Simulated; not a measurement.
# CH3Br: short molecular-dynamics run from a Python script

The task is a short molecular-dynamics run, for CH3Br. SMILES: CBr.

All numbers are computed with an electronic-structure code through its Python package. Level of theory: B3LYP/def2-SVP.

## (1) The structure

Bond lengths: C1–Br2 1.936 Å, C1–H3 1.086 Å, C1–H4 1.086 Å, C1–H5 1.086 Å. Angles: Br2–C1–H3 108.1°, Br2–C1–H4 107.9°, Br2–C1–H5 107.9°, H3–C1–H4 110.9°, H3–C1–H5 110.9°, H4–C1–H5 110.9°.

The script holds or builds the structure itself.

## (2) Script

The input, ch3br.py:

```python
"""Molecular dynamics of one CH3Br molecule."""

import dft as az
import numpy as np

ch3br = (
    az.Crystal.molecule()
    .atom("C", (-0.10636, 0.12454, 0.08889))
    .atom("Br", (1.00217, -1.16702, -0.83472))
    .atom("H", (0.51517, 0.97479, 0.35215))
    .atom("H", (-0.5062, -0.35363, 0.9777))
    .atom("H", (-0.90479, 0.42131, -0.58401))
)

calc = (
    ch3br.calculation()
    .basis(gaussian="def2-SVP")
    .functional("B3LYP")
)
symbols = [site.symbol for site in ch3br.cartesian_sites]
start = np.array([site.position_ang for site in ch3br.cartesian_sites], dtype=float)
data = calc.relax(force_tolerance=0.02).run(threads=1, backend="cpu").report
end = np.array(data["positions_ang"])
minimum = az.Crystal.molecule()
for symbol, place in zip(symbols, end):
    minimum = minimum.atom(symbol, place.tolist())

# dynamics from the relaxed geometry
calc = (
    minimum.calculation()
    .basis(gaussian="def2-SVP")
    .functional("B3LYP")
    .md("nvt_langevin", timestep=0.25, steps=20, temperature=500, initial_velocities="maxwell_boltzmann", seed=61, friction=0.01)
)
frames = []
done = calc.session().plan().execute(on_event=lambda e: frames.append(e["data"]) if e["event"] == "md_step" else None)
print("t (fs)   E_pot (eV)      E_kin (eV)   T (K)   d(0-1) (A)")
for f in frames[::3]:
    xyz = np.array(f["positions_ang"])
    print(f"{f['time_fs']:6.2f} {f['lagrangian_ev']:14.5f} {f['e_kin_ev']:10.5f} {f['temperature_k']:8.1f} {np.linalg.norm(xyz[0] - xyz[1]):9.4f}")
print("mean temperature", round(float(np.mean([f["temperature_k"] for f in frames])), 1), "K")
```

## (3) The input behind the calls

The package turns the script's settings into the engine's input (first run):

```yaml
crystal:
  periodic: [false, false, false]
  atoms:
    - { symbol: C, position_ang: [-0.10636, 0.12454, 0.08889] }
    - { symbol: Br, position_ang: [1.00217, -1.16702, -0.83472] }
    - { symbol: H, position_ang: [0.51517, 0.97479, 0.35215] }
    - { symbol: H, position_ang: [-0.5062, -0.35363, 0.9777] }
    - { symbol: H, position_ang: [-0.90479, 0.42131, -0.58401] }
basis:
  gaussian:
    orbitals: def2-SVP
hamiltonian:
  xc: b3lyp
relax:
  f_tol: 0.02
```

## (4) Launch

The run is started by

```
$ python ch3br.py
```

Q: Predict the main results. Wanted: moves of the relaxation of run 1; energy gained in run 1; last largest force component of run 1; mean temperature, second half; farthest move.

The runs gave:

```
                             quantity           value
                        runs compared               2
     moves of the relaxation of run 1               2
               energy gained in run 1        0.009 eV
last largest force component of run 1     0.0026 eV/Å
                    length of the run  20 steps, 5 fs
        mean temperature, second half           192 K
                        farthest move          0.14 Å
```

In words: The dearest, run 2 (dynamics), took some 4.1 times as long as run 1 (relaxation). The relaxed geometry gives a rotational constant B of 0.3149 cm⁻¹ for the commonest isotopes; measured is 0.31916 cm⁻¹ (a printed reference work, data compilation), a miss of -1.3 %. Ground-state constants hold zero-point motion. Run 1: After 2 moves the largest shift is 0.018 Å, of atom 2 (Br). The temperature swings between 164 and 411 K, with a mean of 192 K in the second half; from a start near a minimum about half of the kinetic energy passes into potential energy. A run of 5 fs is far too short for averages. Notes:
- The trajectory is only some femtoseconds long, and gives no averages; where the script doesn't relax first, it starts from a rough generated geometry.
- b3lyp holds the VWN-RPA fit, as in Gaussian; the form of ORCA and Turbomole is b3lyp5.
- The printed temperature counts all 3N degrees of freedom under Langevin dynamics, so the first row lies under the target.

**Sources of the measured values.**

Bromomethane is a symmetric top of C₃ᵥ symmetry, in which a polar single bond along the threefold axis joins a methyl group to bromine. The values below are compiled ones from reference works, and serve as a guide rather than as a fine test of a calculation.

The length of the C–Br bond is given as 1.939 Å from spectroscopy [6], as 1.936 Å in an older literature value [7] and as 193 pm [5]. The rotational constant B, perpendicular to the axis, is 9568.19 MHz [12]; the ground-state B₀ of 0.319160 cm⁻¹ [1] is the same result in other units. Its size fits the isotopologue with ⁷⁹Br, whose mass is the one to use in a comparison.

The polarity of the bond shows in the gas-phase dipole moment, listed as 1.82 D [2], 1.822 D [3] and 1.81 D [4]. The mean polarisability is 5.51 × 10⁻²⁴ cm³, an older value [17].

Infrared spectroscopy of the gas gives all six fundamentals. The C–Br stretch ν₃ lies at 611 cm⁻¹, the methyl rock ν₆ at 953.8 cm⁻¹, and the symmetric and degenerate methyl deformations ν₂ and ν₅ at 1305.1 and 1443.1 cm⁻¹ [1]. The symmetric and degenerate C–H stretches, ν₁ and ν₄, are at 2972 and 3056.3 cm⁻¹ [1]. These are observed, anharmonic frequencies: harmonic ones would be higher, by roughly 4 % for the C–H stretches and by only 1 or 2 % for the C–Br stretch.

Breaking the C–Br bond to give CH₃ and Br takes 294 kJ/mol [5]. A static well depth computed without spin-orbit coupling should be larger, for two reasons. The molecule loses roughly 17 kJ/mol of zero-point energy on dissociation, and spin-orbit coupling lowers the free bromine atom by roughly 15 kJ/mol.

The standard enthalpy of formation of the gas is −35.5 kJ/mol in one reference work [10] and −35.4 kJ/mol in another [11]. An older compilation has −8.4 kcal/mol at 298 K, or about −35 kJ/mol, and −4.72 kcal/mol at 0 K [9]. The two temperatures thus differ by 3.7 kcal/mol, and a computed value has to be matched to the right one. By convention the standard state of bromine at 298 K is the liquid, not gaseous Br₂.

The lone pairs on bromine govern the remaining energies. The first ionisation potential is 10.54 eV, a literature value quoted in a reference work [16], and the proton affinity is 664.2 kJ/mol [8]. In the ultraviolet, the A–X absorption is a continuum with its maximum at 49000 cm⁻¹ [1]; this is the top of a broad band, not an adiabatic excitation energy.

Methyl proton shifts of 2.69 ppm [13], 2.7 ppm [14] and, relative to tetramethylsilane, 2.68 ppm [15] are also tabulated. They are probably solution values, and so are doubtful as data for the free molecule.

Sources

[1] a printed reference work, on electronic states and constants of methyl halide molecules
[2] a printed reference work, on dipole moments of bonds and organic groups
[3] a printed reference work, on permittivity and dipole moments of gases
[4] a printed reference work, on selected electric dipole moments of small molecules
[5] a printed reference work, on naming, properties and preparation of alkyl halides
[6] a printed reference work, on bond lengths and angles of small carbon compounds
[7] a printed reference work, on hydrolysis kinetics and structure of acyl halides
[8] a printed reference work, on gas-phase proton affinities of small molecules
[9] a printed reference work, on thermochemical properties of small carbon compounds
[10] a printed reference work, on standard thermodynamic properties of carbon compounds
[11] a printed reference work, on standard thermodynamic properties of chemical substances
[12] a printed reference work, on rotational energy levels of symmetric rotor molecules
[13] a printed reference work, on organic acidities, proton shifts and infrared bands
[14] a printed reference work, on proton NMR shifts, units and azeotrope tables
[15] a printed reference work, on proton NMR chemical shifts and substituent effects
[16] a printed reference work, on ion-molecule reactions of neopentane with additives
[17] a printed reference work, on dielectric and polar properties of organic molecules

A printed reference work, data compilation reports, for the gas of CH3Br: rotational constant 0.31916 cm⁻¹.

Timing: 3 timed runs behind this (inputs of 5 atoms) took 7 to 36 s of wall time each, on one thread of Arm Neoverse V1. The hosts were shared, and the program was a development build.
